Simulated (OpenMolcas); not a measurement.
# SiH3 (silyl radical): a chain of runs

We compute a series of 11 runs (ROHF/def2-TZVP, CASSCF(7,7)/def2-TZVP, MC-PDFT[tOPBE](7,7)/def2-TZVP, CASPT2[IPEA 0](7,7)/def2-TZVP, CASPT2(7,7)/def2-TZVP, PC-NEVPT2(7,7)/def2-TZVP, CASPT2[IPEA 0.5](7,7)/def2-TZVP) of H3Si. 

The results are computed with OpenMolcas 26.06.

1 further run of the same task is left out (it didn't finish).

**Experimental background.**

The silyl radical is a pyramid of $C_{3v}$ symmetry with three Si–H bonds and an unpaired electron in a silicon orbital of mixed 3s and 3p character; the values below are compiled ones from reference works. The 3p part of that orbital appears in ESR of the radical isolated in krypton, where the $^{29}\mathrm{Si}$ anisotropic coupling constant $B$ has a magnitude of $24$ G [5]. The isotropic $^{1}\mathrm{H}$ coupling of the matrix-trapped radical is $8.1$ G [6]. In krypton the radical rotates, and the observed $g_\perp = 2.005$ and $g_\parallel = 2.007$ [5] are motional averages, not the principal values of a fixed molecule.

The pyramid inverts through a planar form, and its umbrella mode $\nu_2$ ($A_1$) lies at $727.9\ \mathrm{cm^{-1}}$ in the gas [4]. This is an anharmonic interval in a double-well potential, so a harmonic frequency computed at the pyramidal minimum should lie above it.

For the energy of the bonds, the enthalpy of formation of the gas at $298$ K is given as $205.4 \pm 13$ kJ/mol [1] and as $200.4 \pm 2.5$ kJ/mol [2], which agree within their uncertainties. The $\mathrm{H_2Si{-}H}$ dissociation energy is listed as $268$ kJ/mol [3], which is low against the usual value of about $290$ kJ/mol and is doubtful as a benchmark. Adding an electron to the half-filled orbital releases $1.406$ eV, the electron affinity [3].

Sources

[1] a printed reference work, on heats of formation of free radicals
[2] a printed reference work, on enthalpies of formation of free radicals
[3] a printed reference work, on structure and properties of AH3 type molecules
[4] a printed reference work, on vibrational frequencies of pyramidal XH3 molecules
[5] a printed reference work, on ESR of matrix-isolated Group IV hydride radicals
[6] a printed reference work, on EPR hyperfine couplings of small inorganic radicals

The runs below aren't set against these values.

## (1) The molecule

The species is SiH3 (4 atoms), meant as a doublet with charge 0. As SMILES, `[SiH3]`. The shape is that of a PBE0-D4/def2-TZVP optimisation.

Bond lengths: Si1–H2 1.486 Å, Si1–H3 1.486 Å, Si1–H4 1.486 Å. Angles: H2–Si1–H3 111.2°, H2–Si1–H4 111.2°, H3–Si1–H4 111.2°.

## (2) The energy at ROHF/def2-TZVP (RICD fitting) (run 1)

step1.inp reads:

```
* H3Si Hartree-Fock
>>> EXPORT MOLCAS_PRINT=2

&GATEWAY
  Coord
  4
  angstrom
  Si       0.293780      -0.026900      -0.164030
  H        0.559150       0.665300       1.123900
  H       -0.224040      -1.401650       0.060130
  H       -0.628890       0.763250      -1.019990
  Basis=def2-TZVP
  Group=NoSym
  RICD

&SEWARD

&SCF
  UHF
  Spin=2
  PrOrbitals=1 1

&RASSCF
  FileOrb=$Project.UnaOrb
  Spin=2
  Nactel=1 0 0
  Inactive=8
  Ras2=1
  OutOrbitals=Canonical
  OrbListing=Nothing
```

Command:

```sh
$ export MOLCAS_MEM=1860
$ pymolcas step1.inp > step1.log
```

Standard output:

```text
--- Start Module: gateway ---
[...]
--- Stop Module: gateway /rc=_RC_ALL_IS_WELL_ ---
[...]
      Basis functions           55
[...]
--- Start Module: scf ---
[...]
       Convergence after  10 Iterations
[...]
::    Total SCF energy                               -290.6367186702
[...]
      Total spin, S                                     0.5024331030
[...]
--- Stop Module: scf /rc=_RC_ALL_IS_WELL_ ---
--- Start Module: rasscf ---
[...]
      Number of active orbitals                  1
[...]
      Spin quantum number                      0.5
[...]
      Active orbitals                            1
[...]
      Number of CSFs                             1
[...]
      Number of root(s) required                 1
[...]
      Convergence after  7 iterations
[...]
      printout of CI-coefficients larger than  0.05 for root  1
      energy=    -290.635120
      conf/sym  1     Coeff  Weight
             1  u   1.00000 1.00000
      Natural orbitals and occupation numbers for root  1
      sym 1:   1.000000
      ************************************************************************************************************************
      *                                                    Final results                                                     *
[...]
::    RASSCF root number  1 Total energy:   -290.63512030
[...]
      Total electronic charge=   17.000000
      Total            charge=   -0.000000
[...]
      Dipole Moment (debye):
      Origin of the operator (angstrom)=    0.2556   -0.0234   -0.1427
                   X=  2.8449E-02               Y= -2.6111E-03               Z= -1.5905E-02           Total=  3.2697E-02
      Quadrupole Moment (debye*angstrom):
[...]
--- Stop Module: rasscf /rc=_RC_ALL_IS_WELL_ ---
[...]
```

Run time: 3 s. Hardware: 1 thread of Intel Xeon Platinum 8375C at 2.90GHz (Ice Lake), shared host; peak memory 0.082 GiB.

## (3) The vertical excitations at CASSCF(7,7)/def2-TZVP (RICD fitting, 3 states averaged) (run 2)

step2.inp reads:

```
* H3Si CASSCF
&GATEWAY
Coord
4
angstrom
Si       0.293780      -0.026900      -0.164030
H        0.559150       0.665300       1.123900
H       -0.224040      -1.401650       0.060130
H       -0.628890       0.763250      -1.019990
Basis=def2-TZVP
Group=NoSym
RICD
&SEWARD
&RASSCF
FileOrb=$CurrDir/step1.RasOrb
Spin=2
Nactel=7 0 0
Inactive=5
Ras2=7
CIRoot=3 3 1
OrbListing=Nothing
OrbAppear=Compact
```

Command:

```sh
$ export MOLCAS_MEM=1860
$ pymolcas step2.inp > step2.log
```

Standard output:

```text
--- Start Module: gateway ---
[...]
--- Stop Module: gateway /rc=_RC_ALL_IS_WELL_ ---
--- Start Module: seward ---
[...]
      Basis functions           55
--- Stop Module: seward /rc=_RC_ALL_IS_WELL_ ---
--- Start Module: rasscf ---
[...]
      Number of active orbitals                  7
[...]
      Spin quantum number                      0.5
[...]
      Active orbitals                            7
[...]
      Number of CSFs                           784
[...]
      Number of root(s) required                 3
[...]
      Convergence after 32 iterations
[...]
      printout of CI-coefficients larger than  0.05 for root  1
      energy=    -290.665801
      conf/sym  1111111     Coeff  Weight
             1  222u000   0.97806 0.95659
            80  220u200   0.05726 0.00328
           110  202u020   0.05726 0.00328
[...]
      Natural orbitals and occupation numbers for root  1
      sym 1:   1.984746   1.972021   1.972021   1.001114   0.021337   0.021337   0.027424
      Natural orbitals and occupation numbers for root  2
      sym 1:   1.970848   1.946389   1.023184   1.952941   0.031237   0.033123   0.042279
      Natural orbitals and occupation numbers for root  3
      sym 1:   1.979765   1.019167   1.931756   1.960447   0.025104   0.036070   0.047690
      ************************************************************************************************************************
      *                                                    Final results                                                     *
[...]
::    RASSCF root number  1 Total energy:   -290.66580078
::    RASSCF root number  2 Total energy:   -290.46370639
::    RASSCF root number  3 Total energy:   -290.46370496
[...]
      Total electronic charge=   17.000000
      Total            charge=   -0.000000
[...]
      Dipole Moment (debye):
      Origin of the operator (angstrom)=    0.2556   -0.0234   -0.1427
                   X= -2.4641E+00               Y= -2.9848E-01               Z= -6.2723E-02           Total=  2.4829E+00
      Quadrupole Moment (debye*angstrom):
[...]
--- Stop Module: rasscf /rc=_RC_ALL_IS_WELL_ ---
[...]
```

Wall time 5.1 s (1 thread of Intel Xeon Platinum 8375C at 2.90GHz (Ice Lake), shared host); peak memory 0.085 GiB.

The roots found:

```
excited state  energy (eV)
            1        5.499
            2        5.499
```

Runs 3 to 7 aren't shown in full; the table further down has their settings and results.

## (4) Energy and gradient at CASSCF(7,7)/def2-TZVP (RICD fitting, root 2, 3 states averaged) (run 8)

step8.input reads:

```
>>> EXPORT MOLCAS_PRINT=2
&GATEWAY
COORD
4
angstrom
Si       0.293780      -0.026900      -0.164030
H        0.559150       0.665300       1.123900
H       -0.224040      -1.401650       0.060130
H       -0.628890       0.763250      -1.019990
BASIS = def2-TZVP
GROUP = NoSym
RICD
&SEWARD
&RASSCF
FILEORB = $CurrDir/step2.RasOrb
SPIN = 2
NACTEL = 7 0 0
INACTIVE = 5
RAS2 = 7
CIROOT = 3 3 1
RLXROOT = 2
ORBLISTING = Nothing
ORBAPPEAR = Compact
&ALASKA
```

Command:

```sh
$ export MOLCAS_MEM=1860
$ pymolcas step8.input > step8.log
```

Standard output:

```text
--- Start Module: gateway ---
[...]
--- Stop Module: gateway /rc=_RC_ALL_IS_WELL_ ---
[...]
      Basis functions           55
[...]
      Number of active orbitals                  7
[...]
      Spin quantum number                      0.5
[...]
      Active orbitals                            7
[...]
      Number of CSFs                           784
[...]
      Number of root(s) required                 3
[...]
      Convergence after  5 iterations
[...]
      printout of CI-coefficients larger than  0.05 for root  1
      energy=    -290.665805
      conf/sym  1111111     Coeff  Weight
             1  222u000   0.97806 0.95660
            80  220u200   0.05576 0.00311
           110  202u020   0.05576 0.00311
[...]
      Natural orbitals and occupation numbers for root  1
      sym 1:   1.984747   1.972023   1.972023   1.001116   0.021335   0.021334   0.027423
      Natural orbitals and occupation numbers for root  2
      sym 1:   1.979073   1.019483   1.932478   1.960307   0.025436   0.035884   0.047339
      Natural orbitals and occupation numbers for root  3
      sym 1:   1.971531   1.943832   1.022857   1.954984   0.033618   0.030321   0.042856
      ************************************************************************************************************************
      *                                                    Final results                                                     *
[...]
::    RASSCF root number  1 Total energy:   -290.66580501
::    RASSCF root number  2 Total energy:   -290.46370498
::    RASSCF root number  3 Total energy:   -290.46370214
[...]
      Total electronic charge=   17.000000
      Total            charge=   -0.000000
[...]
--- Start Module: mclr ---
[...]
      Dipole Moment (debye):
      Origin of the operator (angstrom)=    0.2556   -0.0234   -0.1427
                   X= -2.0606E+00               Y= -6.0170E-01               Z=  1.5148E-01           Total=  2.1520E+00
      Quadrupole Moment (debye*angstrom):
[...]
--- Stop Module: mclr /rc=_RC_ALL_IS_WELL_ ---
--- Start Module: alaska ---
[...]
--- Stop Module: alaska /rc=_RC_ALL_IS_WELL_ ---
[...]
```

Run time: 3.9 s. Hardware: 1 thread of Intel Xeon Platinum 8375C at 2.90GHz (Ice Lake), shared host; peak memory 0.085 GiB.

The roots found:

```
excited state  energy (eV)
            1        5.499
            2        5.500
```

Runs 9 to 10 aren't shown in full; the table further down has their settings and results.

## (5) An energy scan at CASPT2(7,7)/def2-TZVP (RICD fitting, ipea shift 0.25 Eh, pt2 variant SS, real shift 0.3 Eh) (run 11)

step11.input reads:

```
* H3Si CASPT2
>>> COPY $CurrDir/step2.RasOrb $Project.RasOrb
>>> ForEach K in (1, 2, 3, 4, 5, 6, 7, 8)

&GATEWAY
  COORD = $CurrDir/point$K.xyz
  BASIS = def2-TZVP
  GROUP = NoSym
  RICD

&SEWARD

&RASSCF
  FILEORB = $Project.RasOrb
  SPIN = 2
  NACTEL = 7 0 0
  INACTIVE = 5
  RAS2 = 7
  ORBLISTING = Nothing
  ORBAPPEAR = Compact

&CASPT2
  SHIFT = 0.3
>>> EndDo
```

Command:

```sh
$ export MOLCAS_MEM=1860
$ pymolcas step11.input > step11.log
```

Standard output:

```text
--- Start Module: gateway ---
[...]
      Basis functions           55
[...]
      Number of active orbitals                  7
[...]
      Spin quantum number                      0.5
[...]
      Active orbitals                            7
[...]
      Number of CSFs                           784
[...]
      Number of root(s) required                 1
[...]
      Convergence after 19 iterations
[...]
      Natural orbitals and occupation numbers for root  1
      sym 1:   1.985714   1.976304   1.976302   1.000842   0.017210   0.017208   0.026420
      ************************************************************************************************************************
      *                                                    Final results                                                     *
[...]
::    RASSCF root number  1 Total energy:   -290.67786795
[...]
      E2 (Variational):          -0.1494184985
[...]
::    CASPT2 Root  1     Total energy:   -290.82728645
[...]
      Convergence after 13 iterations
[...]
      Natural orbitals and occupation numbers for root  1
      sym 1:   1.984612   1.968700   1.976033   1.000989   0.017216   0.020105   0.032344
      ************************************************************************************************************************
      *                                                    Final results                                                     *
[...]
      Convergence after 14 iterations
[...]
      Natural orbitals and occupation numbers for root  1
      sym 1:   1.983338   1.813392   1.974693   1.005751   0.017738   0.023064   0.182024
      ************************************************************************************************************************
      *                                                    Final results                                                     *
[...]
      Convergence after 17 iterations
[...]
      Natural orbitals and occupation numbers for root  1
      sym 1:   1.982913   1.809352   1.977075   0.999998   0.017704   0.024195   0.188762
      ************************************************************************************************************************
      *                                                    Final results                                                     *
[...]
      Convergence after 12 iterations
[...]
::    RASSCF root number  1 Total energy:   -290.56853542
[...]
::    CASPT2 Root  1     Total energy:   -290.70651597
[...]
      Convergence after 10 iterations
[...]
::    RASSCF root number  1 Total energy:   -290.56906089
[...]
      E2 (Variational):          -0.1377069028
[...]
::    CASPT2 Root  1     Total energy:   -290.70676779
[...]
```

Wall time 27 s (1 thread of Intel Xeon Platinum 8375C at 2.90GHz (Ice Lake), shared host); peak memory 0.085 GiB.

The scan, from its lowest point:

```
H3–Si1 (Å)  energy (kJ/mol)
     1.486              0.0
     1.635             16.2
     1.858             72.2
     2.155            159.6
     2.526            249.7
     2.972            309.9
     3.567            317.1
     4.458            316.4
```

## (6) All runs side by side

```
run                                                                                                                     level      task   active rule        partner  energy (Eh)  dipole moment (D) of the reference  wall time
  1                                                                                             ROHF/def2-TZVP (RICD fitting)    energy             –           base  -290.635120                                0.03        3 s
  2                                                                   CASSCF(7,7)/def2-TZVP (RICD fitting, 3 states averaged)   excited  full valence           base  -290.665801                                0.45      5.1 s
  3                                                                              MC-PDFT[tOPBE](7,7)/def2-TZVP (RICD fitting)    energy  full valence  Si1–H4 2.97 Å  -291.064652                                0.96      5.1 s
  4           CASPT2[IPEA 0](7,7)/def2-TZVP (RICD fitting, fock type G1, ipea shift 0 Eh, pt2 variant XDW, 3 states averaged)   excited  full valence           base  -290.827967                                0.45      5.4 s
  5                         CASPT2[IPEA 0](7,7)/def2-TZVP (RICD fitting, ipea shift 0 Eh, pt2 variant RMS, 4 states averaged)   excited  full valence           base  -290.830393                                0.53      8.1 s
  6                               CASPT2(7,7)/def2-TZVP (RICD fitting, ipea shift 0.25 Eh, pt2 variant SS, real shift 0.3 Eh)      scan  full valence           base  -290.827286                                   –       28 s
  7                                                  CASPT2(7,7)/def2-TZVP (RICD fitting, ipea shift 0.25 Eh, pt2 variant SS)    energy  full valence     other spin  -290.511819                                2.53      4.8 s
  8                                                           CASSCF(7,7)/def2-TZVP (RICD fitting, root 2, 3 states averaged)  gradient  full valence           base  -290.463705                                   –      3.9 s
  9                                      PC-NEVPT2(7,7)/def2-TZVP (RICD fitting, pt2 variant QD-PC-NEVPT2, 3 states averaged)   excited  full valence           base  -290.821080                                0.45      4.8 s
 10  CASPT2[IPEA 0.5](7,7)/def2-TZVP (RICD fitting, ipea shift 0.5 Eh, pt2 variant XMS, real shift 0.1 Eh, 3 states averaged)   excited  full valence           base  -290.827826                                0.45      5.1 s
 11                               CASPT2(7,7)/def2-TZVP (RICD fitting, ipea shift 0.25 Eh, pt2 variant SS, real shift 0.3 Eh)      scan  full valence           base  -290.827286                                   –       27 s
```

## (7) What came out

| quantity | value |
| --- | --- |
| run 11, CASPT2(7,7)/def2-TZVP: lowest energy of the scan | -290.82729 Eh |

What this shows: Below the ROHF energy at the same shape and in the same basis (def2-TZVP): CASPT2(7,7) -192.2 mEh. All runs together took 1.7 min, the longest 28 s.
